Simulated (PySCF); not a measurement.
# CCSDT(Q)/STO-3G run of SiCl2 (SMILES Cl[Si]Cl)

What is the energy change on altering one bond length of SiCl2 at CCSDT(Q)/STO-3G? Input form: a Python script.

The results are computed with PySCF 2.14.0.

8 further runs of the same task are left out: 1 that didn't finish, 7 set aside as unsound or not needed.

**What is known from experiment.**

Dichlorosilylene is a bent triatomic molecule with a singlet ground state, ¹A₁. The properties below are for the gas and are quoted from reference works.

Spectroscopy gives a ground-state Si–Cl bond length r₀ of 2.068 Å and a Cl–Si–Cl angle of 101.5° [4]. The r₀ length includes zero-point motion and should exceed the equilibrium length of a static calculation by a few thousandths of an ångström. The symmetric stretch ν₁ lies at 521.6 cm⁻¹ and the bend ν₂ at 200.6 cm⁻¹ [4].

The origin T₀₀ of the transition from the ground state to the excited ¹B₁ state is at 30013.5 cm⁻¹ [4], about 3.7 eV. In the excited state the bond shortens to 2.032 Å and the angle opens to 123.4° [4]. Because the angle changes by 21.9°, a vertical excitation energy calculated at the ground-state geometry lies above T₀₀; the closer counterpart is the energy difference between the two relaxed states, corrected for their zero-point energies. Laser-induced fluorescence detects the molecule in silicon chloride or chlorine plasmas with excitation at 320 nm [5]. That photon energy is about 0.15 eV above the origin, so the wavelength does not mark the origin itself.

For the standard enthalpy of formation of the gas, one compilation lists −171 ± 3 kJ/mol from mass spectrometry, −167 kJ/mol from tensimetric work and −163 ± 2 kJ/mol from flow, static and equilibrium measurements [1]. Other compiled values are −169 ± 3 kJ/mol at 298 K [3] and −165.64 kJ/mol [2]. These values span 8 kJ/mol, and the stated error ranges of the two extremes do not overlap. They can expose a gross error in a calculated enthalpy but are not a fine test.

Sources

[1] a printed reference work, on structures and heats of formation of silylenes
[2] a printed reference work, on thermochemical and exergy tables of inorganic chemicals
[3] a printed reference work, on enthalpies of formation of free radicals
[4] a printed reference work, on spectroscopy of triatomic heavy carbene analogs
[5] a printed reference work, on laser-induced fluorescence detection of plasma species

The runs below aren't set against these values.

## (1) Starting point

The species is SiCl2 (3 atoms), meant as a singlet with charge 0. SMILES: `Cl[Si]Cl`. Geometry: relaxed at GFN2-xTB.

Bond lengths: Si1–Cl2 2.052 Å, Si1–Cl3 2.052 Å. Angles: Cl2–Si1–Cl3 101.1°.

## (2) A single-point energy at CCSDT(Q)/STO-3G

calc.py

```python
# SiCl2
from pyscf import gto, cc

mol = gto.Mole()
mol.atom = [
    ('Si', (0.005140, -0.006950, -0.869340)),
    ('Cl', (1.581630, -0.018940, 0.444080)),
    ('Cl', (-1.586770, 0.025890, 0.425270)),
]
mol.max_memory = 1860
mol.basis = 'sto-3g'
mol.verbose = 3
mol.build()

calc0 = mol.RHF()
calc0.conv_tol = 1e-10
calc0.kernel()
if not calc0.converged:
    calc0 = calc0.newton().run(calc0.mo_coeff, calc0.mo_occ)

mycc = cc.CCSDT(calc0, frozen=15)
mycc.kernel()
e_bracket, e_q = mycc.ccsdt_q()
etot = mycc.e_tot + e_q
print(f'total energy: {etot:.8f} hartree')
```

On the command line:

```console
$ OMP_NUM_THREADS=1 python calc.py
```

Output:

```text
converged SCF energy = -1194.84226626375
_make_eris_incore_RCCSDT

WARN: A large `blksize` is being used, which may cause large memory consumption
      for storing contraction intermediates. If memory is sufficient, consider using
      `pyscf.cc.rccsdt_highm.RCCSDT` instead.

RCCSDT converged
E(RCCSDT) = -1194.894700692507   E_corr = -0.05243442875615231
E_corr(same-spin) = -0.00718008696433122
E_corr(oppo-spin) = -0.0452543417918211
_make_eris_incore_RCCSDT
total energy: -1194.89479832 hartree
```

It took 4.2 s on 1 thread of Arm Neoverse N1, shared host; peak memory 0.12 GiB.

## (3) The distorted shape

job.py

```python
from pyscf import gto, scf, cc

mol = gto.M(
    atom='''
Si  -0.783075  -0.000955  -1.526025
Cl   1.581630  -0.018940   0.444080
Cl  -2.374985   0.031885  -0.231415
''',
    verbose=3,
    spin=0,
    max_memory=1860,
    basis='sto-3g',
)

mf = scf.RHF(mol)
mf.conv_tol = 1e-10
mf.kernel()
if not mf.converged:
    mf = mf.newton().run(mf.mo_coeff, mf.mo_occ)

mycc = cc.CCSDT(mf, frozen=15)
mycc.kernel()
e_bracket, e_q = mycc.ccsdt_q()
energy = mycc.e_tot + e_q
print('Final energy', energy)
```

On the command line:

```console
$ OMP_NUM_THREADS=1 python job.py
```

Output:

```text
converged SCF energy = -1194.71676594584
_make_eris_incore_RCCSDT

WARN: A large `blksize` is being used, which may cause large memory consumption
      for storing contraction intermediates. If memory is sufficient, consider using
      `pyscf.cc.rccsdt_highm.RCCSDT` instead.

RCCSDT converged
E(RCCSDT) = -1194.79092202325   E_corr = -0.07415607740493704
E_corr(same-spin) = -0.00709806273380892
E_corr(oppo-spin) = -0.0670580146711281
_make_eris_incore_RCCSDT
Final energy -1194.7911617584114
```

It took 4.8 s on 1 thread of Arm Neoverse N1, shared host; peak memory 0.1 GiB.

## (4) Outcome

At CCSDT(Q)/STO-3G, 15 core orbitals frozen:

| quantity | value |
| --- | --- |
| first shape: total energy | -1194.89480 Eh |
| first shape: dipole moment (Hartree–Fock density) | 2.98 D |
| first shape: HOMO energy (Hartree–Fock orbitals) | -8.33 eV |
| first shape: LUMO energy (Hartree–Fock orbitals) | 3.82 eV |
| first shape: HOMO–LUMO gap (Hartree–Fock orbitals) | 12.15 eV |
| first shape: correlation energy (15 core orbitals frozen) | -52.5 mEh |
| first shape: T1 diagnostic | 0.011 |
| distorted shape: total energy | -1194.79116 Eh |
| distorted shape: dipole moment (Hartree–Fock density) | 8.21 D |
| distorted shape: HOMO energy (Hartree–Fock orbitals) | -6.36 eV |
| distorted shape: LUMO energy (Hartree–Fock orbitals) | 1.98 eV |
| distorted shape: HOMO–LUMO gap (Hartree–Fock orbitals) | 8.33 eV |
| distorted shape: correlation energy (15 core orbitals frozen) | -74.4 mEh |
| distorted shape: T1 diagnostic | 0.036 |
| energy change with the Si1–Cl2 bond stretched from 2.052 to 3.078 Å | 2.820 eV |

With the Si1–Cl2 bond stretched from 2.052 to 3.078 Å the energy rises by 2.82 eV (272 kJ/mol). The first shape isn't relaxed at this level, so the change isn't measured from a minimum. The minimal basis adds a large error of its own. Mulliken charges (first shape) of the mean-field density run from -0.40 on Cl2 to +0.80 on Si1. The T1 diagnostic (distorted shape) of 0.036 is above the customary mark for such species, so a single reference may not serve. Mulliken charges (distorted shape) of the mean-field density run from -0.61 on Cl2 to +0.93 on Si1.
